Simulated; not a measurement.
# InAs: relaxing cell and atoms, part 4 of 4

Aim: for InAs, 4 runs in a chain (relaxing cell and atoms).

DFT r2SCAN, scalar-relativistic, plane waves, PAW. Earlier steps stand in the parts before.

## Step 5: Relaxing cell and atoms

It takes the final geometry of step 2: the cell is strained.

input.yaml

```yaml
crystal:
  lattice:
    - [4.3627641336, 0.0, 0.0]
    - [-2.1813820668, 3.7782645704, 0.0]
    - [0.0, 0.0, 10.5197074765]
  atoms:
    - { symbol: In, position: [0.0, 0.0, -4.3452e-06] }
    - { symbol: As, position: [0.0, 0.0, 0.2500043452] }
    - { symbol: In, position: [0.6666666667, 0.3333333333, 0.3333289881] }
    - { symbol: As, position: [0.6666666667, 0.3333333333, 0.5833376786] }
    - { symbol: In, position: [0.3333333333, 0.6666666667, 0.6666623214] }
    - { symbol: As, position: [0.3333333333, 0.6666666667, 0.9166710119] }
scf:
  occupations: { method: gaussian, width: 0.02 }
output:
  forces: true
  stress: true
hamiltonian:
  xc: r2scan
kpoints:
  mp_grid: { grid: [10, 10, 4] }
relax:
  f_tol: 0.004
  cell: { stress_tol: 0.03, fix: [a, b, angles] }
```

Run with:

```sh
$ dft run input.yaml --threads 8 --pin off --max-ram 12288MiB --backend cpu --events-out ev --progress --plain --runs-dir out
```

The program printed:

```text
Warning: RAYON_NUM_THREADS=8 ignored (pool sized by the plan → 8); use --threads N
Engine: dft, aarch64-unknown-linux-gnu
Pseudopotentials: kind: paw
Pseudopotential: In, paw, valence charge 13, recommended cutoff 500 eV (meta_gga), In.paw
Pseudopotential: As, paw, valence charge 15, recommended cutoff 500 eV (meta_gga), As.paw
Functional definition: r2SCAN
  parameter k0 = 0.174
  parameter k1 = 0.065
  parameter a1 = 4.9479
  exchange = r2scan_x(k0 = k0, k1 = k1, a1 = a1)
  correlation = r2scan_c
Crystal: 6 atoms, lattice volume = 173.403 Å³
Basis set: ecut = 500 eV, 4377 PW (Γ), exchange–correlation on 128×128×320 points (64 copies of the dense FFT grid, shifted against one another)
Bands: 51, of which v1, the nominal top of the filled ones, is band 42 counted from 1 (41 counted from 0)
Symmetry: 18 space group operations
Space group: R3m (ITA 160), of the structure as read, at distance tolerance 5.6e-5 Å
k-points: 50 of 400 (time reversal used)
Non-local potential: In, projectors of the file, l = 0: 2, l = 1: 2, l = 2: 2, l = 3: 2
Non-local potential: As, projectors of the file, l = 0: 2, l = 1: 2, l = 2: 3, l = 3: 1
PAW form: soft (Blöchl's): semilocal exchange-correlation on the pseudo side does not see the compensation charge
PAW frozen core: In, regenerated for the run's functional (the file was generated under x = pbe(κ = 0.804, μ = 0.2195149727645171), c = pbe(β = 0.06672455060314922))
PAW frozen core: As, regenerated for the run's functional (the file was generated under x = pbe(κ = 0.804, μ = 0.2195149727645171), c = pbe(β = 0.06672455060314922))
PAW one-centre angular grid: In, 590 points (default); XC on 289 of its mesh's 2783 points in the sphere
PAW one-centre angular grid: As, 590 points (default); XC on 160 Gauss nodes
Initial density: superposition of atomic densities (neutral atoms: chi_scale 0, normalization atom), corrected by the library's trained network
Initial wavefunctions: pseudopotential atomic-orbital guess
Functional: x = r2scan, c = r2scan; τ floored in thin density (d = 2e-4 eV/Å³)
SCF iter   1: F=—  HF=-31431.503574 eV  |F-HF|=—  |Δ(HF+E_count)|=         —  Δρ=5.83e-3  dr2=3.36e-2  dr2_τ=2.15e-2  ethr=1.77e-3  ⟨swp⟩=6.7  Hψ=10355  notcnv=0  defer=2
preconditioner: auto → Resta (q_TF=auto, 2.418 Å⁻¹)  ε∞=3.0  [insulator: Δε(μ)=0.059 eV  Ē_g=14.600 eV  σ=0.020 eV  W_gap=0.96  n_scr=38 (ndim 8)  ℏωp=20.7 eV  f_vac=0.117  D(μ)=0.05/eV (n_scr^D=0)  ε∞_Penn≈3.0]
SCF iter   2: F=—  HF=-31431.520959 eV  |F-HF|=—  |Δ(HF+E_count)|=   1.74e-2  Δρ=2.40e-3  dr2=6.92e-3  dr2_τ=2.18e-4  ethr=4.00e-5  ⟨swp⟩=3.0  Hψ=5561  notcnv=0  defer=181
SCF iter   3: F=—  HF=-31431.521505 eV  |F-HF|=—  |Δ(HF+E_count)|=   5.46e-4  Δρ=8.44e-4  dr2=1.38e-3  dr2_τ=1.96e-5  ethr=8.24e-6  ⟨swp⟩=3.0  Hψ=3981  notcnv=0  defer=131
automatic band count: iteration 3 solves 50 bands in place of 51: the levels show a gap, and the empty bands left out lie too high to hold charge; the band table lists the bands solved (type scf.n_extra_bands for more)
SCF iter   4: F=—  HF=-31431.521714 eV  |F-HF|=—  |Δ(HF+E_count)|=   2.08e-4  Δρ=2.18e-4  dr2=1.21e-4  dr2_τ=2.46e-6  ethr=1.65e-6  ⟨swp⟩=2.0  Hψ=4469  notcnv=0  defer=131
SCF iter   5: F=—  HF=-31431.521721 eV  |F-HF|=—  |Δ(HF+E_count)|=   7.51e-6  Δρ=6.95e-5  dr2=1.12e-5  dr2_τ=1.53e-7  ethr=1.44e-7  ⟨swp⟩=2.0  Hψ=4469  notcnv=0  defer=131
SCF iter   6: F=—  HF=-31431.521762 eV  |F-HF|=—  |Δ(HF+E_count)|=   4.08e-5  Δρ=1.11e-5  dr2=2.54e-7  dr2_τ=5.21e-9  ethr=1.34e-8  ⟨swp⟩=2.5  Hψ=3973  notcnv=0  defer=131
SCF iter   7: F=-31431.521762 eV  HF=-31431.521762 eV  |F-HF|=7.56e-9  |Δ(HF+E_count)|=   1.04e-7  Δρ=2.52e-6  dr2=1.38e-8  dr2_τ=3.06e-10  ethr=1.19e-10  ⟨swp⟩=4.0  Hψ=8624  notcnv=0
SCF 1 converged in 7 iterations: F = -31431.521762 eV  dr2 = 1.38e-8
relax step   1: F+E_penalty+E_count = -31431.52176193 eV  Δ(F+E_penalty+E_count) = +0.000e0 eV  max|allowed force component| = 1.326e-1 eV/Å  Δτ_max = 0.0000 Å  P = -0.746 GPa  Ω = 173.403 Å³  fix = [a, b, alpha, beta, gamma]  reactions: a -1.338, b -1.338 GPa  (7 SCF iters, dr2 threshold 1.00e-7 eV, accepted)
Crystal: 6 atoms, lattice volume = 173.126 Å³
Basis set: ecut = 500 eV, 4353 PW (Γ), exchange–correlation on 128×128×320 points (64 copies of the dense FFT grid, shifted against one another)
Initial density: handed on by an earlier stage of this run
Initial wavefunctions: those handed on with the density
iter 1 solved again at ethr=3.22e-6 eV; its pass at ethr=3.10e-3 eV (dr2=2.71e-3 eV) is discarded
SCF iter   1: F=—  HF=-31431.507019 eV  |F-HF|=—  |Δ(HF+E_count)|=         —  Δρ=1.47e-3  dr2=2.69e-3  dr2_τ=1.81e-2  ethr=3.22e-6  ⟨swp⟩=3.1  Hψ=10543  notcnv=0
automatic band count: iteration 1 solves 48 bands in place of 51: the levels show a gap, and the empty bands left out lie too high to hold charge; the band table lists the bands solved (type scf.n_extra_bands for more)
preconditioner: auto → Resta (q_TF=auto, 2.418 Å⁻¹)  ε∞=3.3  [insulator: Δε(μ)=0.099 eV  Ē_g=13.755 eV  σ=0.020 eV  W_gap=1.00  n_scr=38 (ndim 8)  ℏωp=20.7 eV  f_vac=0.107  D(μ)=0.00/eV (n_scr^D=0)  ε∞_Penn≈3.3]
SCF iter   2: F=—  HF=-31431.523838 eV  |F-HF|=—  |Δ(HF+E_count)|=   1.68e-2  Δρ=5.79e-4  dr2=4.71e-4  dr2_τ=3.87e-5  ethr=3.20e-6  ⟨swp⟩=3.0  Hψ=4756  notcnv=0
SCF iter   3: F=—  HF=-31431.523931 eV  |F-HF|=—  |Δ(HF+E_count)|=   9.31e-5  Δρ=3.32e-4  dr2=1.82e-4  dr2_τ=2.33e-6  ethr=5.60e-7  ⟨swp⟩=1.0  Hψ=2400  notcnv=0
SCF iter   4: F=—  HF=-31431.523974 eV  |F-HF|=—  |Δ(HF+E_count)|=   4.27e-5  Δρ=4.30e-5  dr2=3.70e-6  dr2_τ=1.40e-7  ethr=2.17e-7  ⟨swp⟩=2.0  Hψ=2999  notcnv=0
SCF iter   5: F=—  HF=-31431.523977 eV  |F-HF|=—  |Δ(HF+E_count)|=   2.76e-6  Δρ=1.23e-5  dr2=3.06e-7  dr2_τ=9.58e-9  ethr=7.14e-10  ⟨swp⟩=5.0  Hψ=9208  notcnv=0
SCF iter   6: F=-31431.523977 eV  HF=-31431.523977 eV  |F-HF|=1.28e-8  |Δ(HF+E_count)|=   8.53e-8  Δρ=5.27e-6  dr2=3.69e-8  dr2_τ=4.00e-9  ethr=3.65e-10  ⟨swp⟩=4.0  Hψ=7402  notcnv=0
SCF 2 converged in 6 iterations: F = -31431.523977 eV  dr2 = 3.69e-8
relax step   2: F+E_penalty+E_count = -31431.52397681 eV  Δ(F+E_penalty+E_count) = -2.215e-3 eV  max|allowed force component| = 7.536e-2 eV/Å  Δτ_max = 0.0152 Å  P = -0.688 GPa  Ω = 173.126 Å³  energy of the carried Pulay correction = +2.511e-5 eV  fix = [a, b, alpha, beta, gamma]  reactions: a -0.987, b -0.987 GPa  (6 SCF iters, dr2 threshold 6.00e-7 eV, accepted)
Crystal: 6 atoms, lattice volume = 173.350 Å³
iter 1 solved again at ethr=5.10e-7 eV; its pass at ethr=3.10e-3 eV (dr2=4.28e-4 eV) is discarded
SCF iter   1: F=—  HF=-31431.522467 eV  |F-HF|=—  |Δ(HF+E_count)|=         —  Δρ=5.82e-4  dr2=4.20e-4  dr2_τ=2.90e-3  ethr=5.10e-7  ⟨swp⟩=2.2  Hψ=10434  notcnv=0
automatic band count: iteration 1 solves 48 bands in place of 51: the levels show a gap, and the empty bands left out lie too high to hold charge; the band table lists the bands solved (type scf.n_extra_bands for more)
preconditioner: auto → Resta (q_TF=auto, 2.418 Å⁻¹)  ε∞=3.3  [insulator: Δε(μ)=0.106 eV  Ē_g=13.750 eV  σ=0.020 eV  W_gap=1.00  n_scr=38 (ndim 8)  ℏωp=20.7 eV  f_vac=0.108  D(μ)=0.00/eV (n_scr^D=0)  ε∞_Penn≈3.3]
SCF iter   2: F=—  HF=-31431.525244 eV  |F-HF|=—  |Δ(HF+E_count)|=   2.78e-3  Δρ=2.36e-4  dr2=8.39e-5  dr2_τ=5.86e-6  ethr=5.00e-7  ⟨swp⟩=2.9  Hψ=4172  notcnv=0
SCF iter   3: F=—  HF=-31431.525286 eV  |F-HF|=—  |Δ(HF+E_count)|=   4.23e-5  Δρ=1.35e-4  dr2=3.14e-5  dr2_τ=4.27e-7  ethr=9.98e-8  ⟨swp⟩=1.0  Hψ=2400  notcnv=0
SCF iter   4: F=—  HF=-31431.525293 eV  |F-HF|=—  |Δ(HF+E_count)|=   6.47e-6  Δρ=1.75e-5  dr2=6.58e-7  dr2_τ=2.30e-8  ethr=3.74e-8  ⟨swp⟩=2.0  Hψ=2998  notcnv=0
SCF iter   5: F=-31431.525293 eV  HF=-31431.525293 eV  |F-HF|=4.83e-8  |Δ(HF+E_count)|=   4.47e-7  Δρ=6.20e-6  dr2=7.76e-8  dr2_τ=1.62e-9  ethr=4.23e-10  ⟨swp⟩=4.1  Hψ=8158  notcnv=0
SCF 3 converged in 5 iterations: F = -31431.525293 eV  dr2 = 7.76e-8
relax step   3: F+E_penalty+E_count = -31431.52529318 eV  Δ(F+E_penalty+E_count) = -1.316e-3 eV  max|allowed force component| = 4.256e-6 eV/Å  Δτ_max = 0.0061 Å  P = -0.750 GPa  Ω = 173.350 Å³  energy of the carried Pulay correction = +4.811e-6 eV  fix = [a, b, alpha, beta, gamma]  reactions: a -1.138, b -1.138 GPa  (5 SCF iters, dr2 threshold 3.55e-7 eV, accepted)
Initial wavefunctions: pseudopotential atomic-orbital guess (no wavefunctions were taken with the density)
iter 1 solved again at ethr=3.61e-8 eV; its pass at ethr=3.10e-3 eV (dr2=3.04e-5 eV) is discarded
SCF iter   1: F=—  HF=-31431.525253 eV  |F-HF|=—  |Δ(HF+E_count)|=         —  Δρ=6.16e-6  dr2=7.61e-8  dr2_τ=1.79e-9  ethr=3.61e-8  ⟨swp⟩=3.1  Hψ=17137  notcnv=0
preconditioner: auto → Resta (q_TF=auto, 2.418 Å⁻¹)  ε∞=3.0  [insulator: Δε(μ)=0.097 eV  Ē_g=14.539 eV  σ=0.020 eV  W_gap=1.00  n_scr=38 (ndim 8)  ℏωp=20.7 eV  f_vac=0.108  D(μ)=0.00/eV (n_scr^D=0)  ε∞_Penn≈3.0]
SCF iter   2: F=—  HF=-31431.525289 eV  |F-HF|=—  |Δ(HF+E_count)|=   3.57e-5  Δρ=3.62e-6  dr2=2.57e-8  dr2_τ=4.39e-10  ethr=9.06e-11  ⟨swp⟩=2.0  Hψ=4651  notcnv=0
SCF iter   3: F=—  HF=-31431.525289 eV  |F-HF|=—  |Δ(HF+E_count)|=   2.35e-8  Δρ=2.13e-6  dr2=9.48e-9  dr2_τ=1.11e-10  ethr=3.06e-11  ⟨swp⟩=2.0  Hψ=2772  notcnv=0
SCF iter   4: F=—  HF=-31431.525289 eV  |F-HF|=—  |Δ(HF+E_count)|=   1.32e-8  Δρ=1.62e-7  dr2=4.30e-11  dr2_τ=1.61e-12  ethr=1.13e-11  ⟨swp⟩=2.0  Hψ=3821  notcnv=0
SCF iter   5: F=-31431.525289 eV  HF=-31431.525289 eV  |F-HF|=7.28e-12  |Δ(HF+E_count)|=  2.91e-11  Δρ=4.10e-8  dr2=1.89e-12  dr2_τ=5.37e-13  ethr=1.00e-12  ⟨swp⟩=6.0  Hψ=11593  notcnv=0
SCF 4 converged in 5 iterations: F = -31431.525289 eV  dr2 = 1.89e-12
relax step   4: F+E_penalty+E_count = -31431.52528888 eV  Δ(F+E_penalty+E_count) = +4.299e-6 eV  max|allowed force component| = 4.382e-5 eV/Å  Δτ_max = 0.0000 Å  P = -0.749 GPa  Ω = 173.350 Å³  fix = [a, b, alpha, beta, gamma]  reactions: a -1.138, b -1.138 GPa  stress off target by 2.67e-2 GPa on what of the cell is left free  SCF on the basis re-selected at this cell (its energy is not comparable with the rows above)  (5 SCF iters)
basis re-selected at this cell: Δ(F+E_penalty+E_count) = +4.299e-6 eV, ΔP = +0.000 GPa vs the last step (what re-selecting the basis moved, of the pressure what is left beyond the Pulay correction that the steps carried, after the strain that the cell walked since its last selection, with what the two solves' SCF thresholds leave and, on support functions, any second-order correction that the steps lacked; it is no measure of the basis error at this ecutwfc). This SCF's stress stands 2.67e-2 GPa from its target on what of the cell is left free (relax.cell.stress_tol is 3.00e-2 GPa) and its largest allowed force component is 4.38e-5 eV/Å (relax.f_tol is 4.00e-3 eV/Å): within both
SCF converged after 5 iterations
Free energy (F): -31431.525289 eV
Harris-Foulkes:  -31431.525289 eV  (|F-HF|=7.28e-12)
Internal energy: -31431.525289 eV  (E = F + TS)
E sigma→0 (E₀):  -31431.525289 eV
Entropy (-TS):   -0.000000 eV (-0.000 meV/atom)
Fermi energy:    7.066454 eV
--- Per-component energies (eV) ---
  E_band       = -1033.388826
  E_kinetic    = 1036.676742
  E_local      = -10012.168615  (includes V_loc(G=0)·N_el)
  E_nonlocal   = -906.179239
  E_hartree    = 4833.037974
  E_xc         = -823.534557
  E_vxc        = -570.547179  (∫ρ·V_xc dr)
  E_paw        = -18099.073495  (= ΣΔE_a)
  E_vpaw       = -282.514986  (= ΣTr[D̂ρ^β])
  E_aug_tail   = 0.000003  (compensation charges beyond the density's cutoff)
  E_vtau       = 35.268590  (kinetic-family band-sum trace: ∫τ·v_τ [+ j·A + Jᵃ·Aᵃ] dr)
  E_ewald      = -7458.808516
  E_core_change = -1.475586  (= ΣΔE_core)
  E_smearing   = -0.000000  (= −TS)
  E_closure    = -0.000000  (closes the sum)
  Σ components = -31431.525289   (vs F -31431.525289, Δ=0.00e0)
--- Forces (eV/Å), atoms counted from 1 ---
  atom   1  In    -0.00000000    -0.00000000     0.00004390
  atom   2  As    -0.00000000     0.00000000    -0.00004374
  atom   3  In    -0.00000000    -0.00000000     0.00004390
  atom   4  As     0.00000000     0.00000000    -0.00004374
  atom   5  In     0.00000000    -0.00000000     0.00004390
  atom   6  As     0.00000000     0.00000000    -0.00004374
  max |Σ_I F_I| component: 4.83e-7 eV/Å
--- Stress (GPa, compression-positive) ---
       -1.137526       0.000000       0.000000
        0.000000      -1.137526       0.000000
       -0.000000       0.000000       0.026703
  P = ⅓ Tr σ = -0.7494 GPa (-7.494 kbar)
--- Relaxed structure (3 steps of the walk, 3 accepted, 1 SCFs on fresh bases) ---
  F+E_penalty+E_count = -31431.52528888 eV   max|allowed force component| = 4.382e-5 eV/Å   (the final SCF, on the basis selected at the relaxed cell)
  cell:  # Å, volume = 173.3502 Å³
    - [4.3627641335900655, -1.98433944609482e-98, -1.2358264749478794e-82]
    - [-2.1813820667950328, 3.7782645704086035, 2.7769586940963113e-82]
    - [-2.979884451710633e-82, 6.011364796954241e-82, 10.516474249212534]
  atoms:
    - { symbol: In, position: [-3.461331285302852e-19, 1.510338672197212e-35, -0.0008732620281906078] }
    - { symbol: As, position: [3.461331285302852e-19, -1.8879233402465142e-35, 0.25087326202819066] }
    - { symbol: In, position: [0.6666666666666665, 0.33333333333333326, 0.33246007130514266] }
    - { symbol: As, position: [0.6666666666666665, 0.33333333333333326, 0.5842065953615239] }
    - { symbol: In, position: [0.33333333333333326, 0.6666666666666665, 0.665793404638476] }
    - { symbol: As, position: [0.33333333333333326, 0.6666666666666665, 0.9175399286948573] }
```

Run time: 57 s. Hardware: 8 threads of Arm Neoverse N1, shared host; peak memory 1.2 GiB.

Step by step:

| step | E - E(step 1) (eV/cell) | largest force component (eV/Å) | pressure (GPa) | volume (Å³) |
| --- | --- | --- | --- | --- |
| 1 | 0.0000 | 0.1326 | -0.75 | 173.40 |
| 2 | -0.0022 | 0.0754 | -0.69 | 173.13 |
| 3 | -0.0035 | 0.0000 | -0.75 | 173.35 |
| 4 | -0.0035 | 0.0000 | -0.75 | 173.35 |

Step 1 is the start. Step 4 repeats the geometry before it on a plane-wave basis chosen anew for that cell, so its energy need not be comparable with the rows above.

|  | before | after | change |
| --- | --- | --- | --- |
| a (Å) | 4.363 | 4.363 | 0.0 % |
| b (Å) | 4.363 | 4.363 | 0.0 % |
| c (Å) | 10.520 | 10.516 | 0.0 % |
| volume (Å³/atom) | 28.90 | 28.89 | 0.0 % |
| shortest distance (Å) | 2.630 | 2.647 | +0.7 % |
| space group (0.01 Å) | R3m | R3m | same |

The run keeps the 18 symmetry operations of the start, so it could not have lowered the symmetry.

## Step 6: Summary of results

This closing draws on all 4 parts.

```
step  volume (Å³/atom)  pressure (GPa)  energy above the lowest (meV/atom)  gap on the mesh (eV)  time
   2             28.49             0.0                                 0.0                   n/a  77 s
   3             27.70             1.7                                 9.1                   n/a  68 s
   4             28.09             0.8                                 2.2                   n/a  54 s
   5             28.89            -0.7                                 2.1                   n/a  57 s
```

```
                           quantity                                                                      value
relaxed cell, step 2 (conventional)  a = 6.109 Å, b = 6.109 Å, c = 6.109 Å, α = 90.00°, β = 90.00°, γ = 90.00°
```

In words: A measured lattice constant a of InAs is 6.05838 Å (298.15 K; a printed reference work, data compilation); the calculated 6.109 Å misses it by +0.8 %. That is the cell relaxed with r2SCAN, without thermal expansion or zero-point motion.
